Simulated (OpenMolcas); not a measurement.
**C3H4 (cyclopropene): FNO-MP2/Ahlrichs_VDZ (Cholesky decomposition, virtual fraction 0.5)**

Aim: the energy difference between two shapes of C3H4 (cyclopropene) at FNO-MP2/Ahlrichs_VDZ (Cholesky decomposition, virtual fraction 0.5), from 2 runs. 

Program for the calculation: OpenMolcas 26.06.

**Experimental background.**

Cyclopropene, C₃H₄: gas-phase structure, dipole moment and proton coupling

Cyclopropene is a planar three-membered carbon ring of C₂ᵥ symmetry, in which a C=C double bond of 1.2934 ± 0.0003 Å is closed by a methylene group through two equal C–C single bonds of 1.5051 ± 0.0003 Å [1]. These lengths imply a ring angle of only about 51° at the methylene carbon. The olefinic C–H bonds measure 1.0719 ± 0.0006 Å and the methylene C–H bonds 1.0853 ± 0.0008 Å [1]. The olefinic hydrogens are bent far outward, with an H–C=C angle of 149.95 ± 0.06°, while the methylene H–C–H angle is 114.32 ± 0.12° [1].

All these parameters are compiled values from microwave spectroscopy of the gas. They belong to the rₘ(ρ) structure, in which the moments of inertia of the isotopologues are scaled to remove most of the vibrational contribution, so they are best compared with a computed equilibrium geometry.

The total dipole moment of the free molecule is 0.45 D, a compiled value [2]; by symmetry it lies along the twofold axis. The three-bond coupling between the two olefinic protons, from ¹H NMR, probably in solution rather than the gas, is compiled as 1.3 Hz [3]. This is far below the roughly 10 Hz usual for cis protons on an open-chain double bond, a reduction commonly attributed to the wide H–C=C angles.

Sources

[1] a printed reference work, on gas-phase structures of small organic molecules
[2] a printed reference work, on calculated versus experimental dipole moments of hydrocarbons
[3] a printed reference work, on proton NMR spin systems and coupling constants

The runs below aren't set against these values.

## 1. Starting point

C3H4: 7 atoms, total charge 0, spin state singlet. SMILES: `C1=CC1`. The shape is that of a GFN2-xTB optimisation.

Bond lengths: C1–C2 1.297 Å, C1–C3 1.501 Å, C2–C3 1.500 Å, C1–H4 1.061 Å, C2–H5 1.062 Å, C3–H6 1.085 Å, C3–H7 1.085 Å. Some angles: C1–C2–C3 64.4°, C2–C1–C3 64.4°, C1–C3–C2 51.2°, C1–C2–H5 151.3°, C3–C2–H5 144.3°, C2–C1–H4 151.2°, C3–C1–H4 144.5°, C1–C3–H6 119.6°, C1–C3–H7 119.7°, C2–C3–H6 119.7°.

## 2. The energy at FNO-MP2/Ahlrichs_VDZ (Cholesky decomposition, virtual fraction 0.5)

File test.input:

```
>>> EXPORT MOLCAS_PRINT=2
&gateway
xbas
C.Ahlrichs_VDZ
H.Ahlrichs_VDZ
End of Basis
zmat
C1
C2 1 1.296599
C3 2 1.499624 1 64.43414
H4 1 1.061486 2 151.15535 3 -179.95773
H5 2 1.061504 1 151.31534 4 0.10501
H6 3 1.08503 2 119.69303 5 74.1613
H7 3 1.084948 6 113.39108 2 150.27537
End of ZMAT
&seward
low
&scf
prorbitals=1
&mbpt2
fnomp2=0.5
domp2
frozen=3
```

The run is started by

```bash
$ export MOLCAS_MEM=1860
$ pymolcas test.input > test.log
```

Standard output, cut to the lines that bear on the results:

```text
--- Start Module: gateway ---
[...]
--- Stop Module: gateway /rc=_RC_ALL_IS_WELL_ ---
[...]
      Basis functions           35
[...]
--- Start Module: scf ---
[...]
       Convergence after  10 Iterations
[...]
::    Total SCF energy                               -115.6698769945
[...]
      Total spin, S                                     0.0000000000
[...]
      Total electronic charge=   22.000000
      Total            charge=   -0.000000
[...]
      Dipole Moment (debye):
      Origin of the operator (angstrom)=    0.4779   -0.0000    0.6487
                   X= -4.7070E-01               Y= -1.8883E-04               Z=  1.4659E-03           Total=  4.7070E-01
      Quadrupole Moment (debye*angstrom):
[...]
--- Stop Module: scf /rc=_RC_ALL_IS_WELL_ ---
--- Start Module: mbpt2 ---
[...]
WARNING!
Default frozen orbitals as non valence orbitals is overwritten by user input.
Default values:   3
[...]
       Reference weight ( Cref**2 )         =        0.91077
::    Total MBPT2 energy                             -115.8948595509
[...]
--- Stop Module: mbpt2 /rc=_RC_ALL_IS_WELL_ ---
[...]
```

Wall time 1.5 s (1 thread of Arm Neoverse V2, shared host).

## 3. The distorted shape, same level

File test.inp:

```
* C3H4 FNO-MP2
&gateway
xbas
C.Ahlrichs_VDZ
H.Ahlrichs_VDZ
End of Basis
zmat
C1
C2 1 1.276741
C3 1 1.468934 2 64.71232
H4 1 1.101506 2 151.47146 3 -171.71394
H5 2 1.034257 1 152.20541 4 12.75587
H6 3 1.102088 1 117.90855 4 -79.52448
H7 3 1.102584 6 112.63211 1 -146.33384
End of ZMAT
&seward
low
&scf
prorbitals=1
&mbpt2
fnomp2=0.5
domp2
frozen=3
```

The run is started by

```bash
$ export MOLCAS_MEM=1860
$ pymolcas test.inp > test.log
```

Standard output, cut to the lines that bear on the results:

```text
--- Start Module: gateway ---
[...]
--- Stop Module: gateway /rc=_RC_ALL_IS_WELL_ ---
[...]
      Basis functions           35
[...]
--- Start Module: scf ---
[...]
       Convergence after  10 Iterations
[...]
::    Total SCF energy                               -115.6652338079
[...]
      Total spin, S                                     0.0000000000
[...]
      Total electronic charge=   22.000000
      Total            charge=   -0.000000
[...]
      Dipole Moment (debye):
      Origin of the operator (angstrom)=    0.4705    0.0003    0.6311
                   X= -5.1291E-01               Y=  4.2144E-02               Z= -8.6503E-02           Total=  5.2186E-01
      Quadrupole Moment (debye*angstrom):
[...]
--- Stop Module: scf /rc=_RC_ALL_IS_WELL_ ---
--- Start Module: mbpt2 ---
[...]
WARNING!
Default frozen orbitals as non valence orbitals is overwritten by user input.
Default values:   3
[...]
       Reference weight ( Cref**2 )         =        0.91229
::    Total MBPT2 energy                             -115.8885649487
[...]
--- Stop Module: mbpt2 /rc=_RC_ALL_IS_WELL_ ---
[...]
```

Wall time 1.5 s (1 thread of Arm Neoverse V2, shared host).

## 4. Results

Level: FNO-MP2/Ahlrichs_VDZ (Cholesky decomposition, virtual fraction 0.5), 3 core orbitals frozen.

```
                                                    quantity          value
                                   first shape: total energy  -115.89486 Eh
             first shape: dipole moment (mean-field density)         0.47 D
            first shape: HOMO energy (Hartree–Fock orbitals)       -9.82 eV
            first shape: LUMO energy (Hartree–Fock orbitals)        4.23 eV
          first shape: HOMO–LUMO gap (Hartree–Fock orbitals)       14.05 eV
    first shape: correlation energy (3 core orbitals frozen)     -225.0 mEh
                               distorted shape: total energy  -115.88856 Eh
         distorted shape: dipole moment (mean-field density)         0.52 D
        distorted shape: HOMO energy (Hartree–Fock orbitals)       -9.82 eV
        distorted shape: LUMO energy (Hartree–Fock orbitals)        4.31 eV
      distorted shape: HOMO–LUMO gap (Hartree–Fock orbitals)       14.13 eV
distorted shape: correlation energy (3 core orbitals frozen)     -223.3 mEh
                      energy change with the atoms displaced       0.171 eV
```

With the atoms displaced the energy rises by 0.17 eV (3.9 kcal/mol). The first shape isn't relaxed at this level, so the change isn't measured from a minimum. Mulliken charges (first shape) of the mean-field density run from -0.24 on C3 to +0.14 on H5; they depend strongly on the basis.
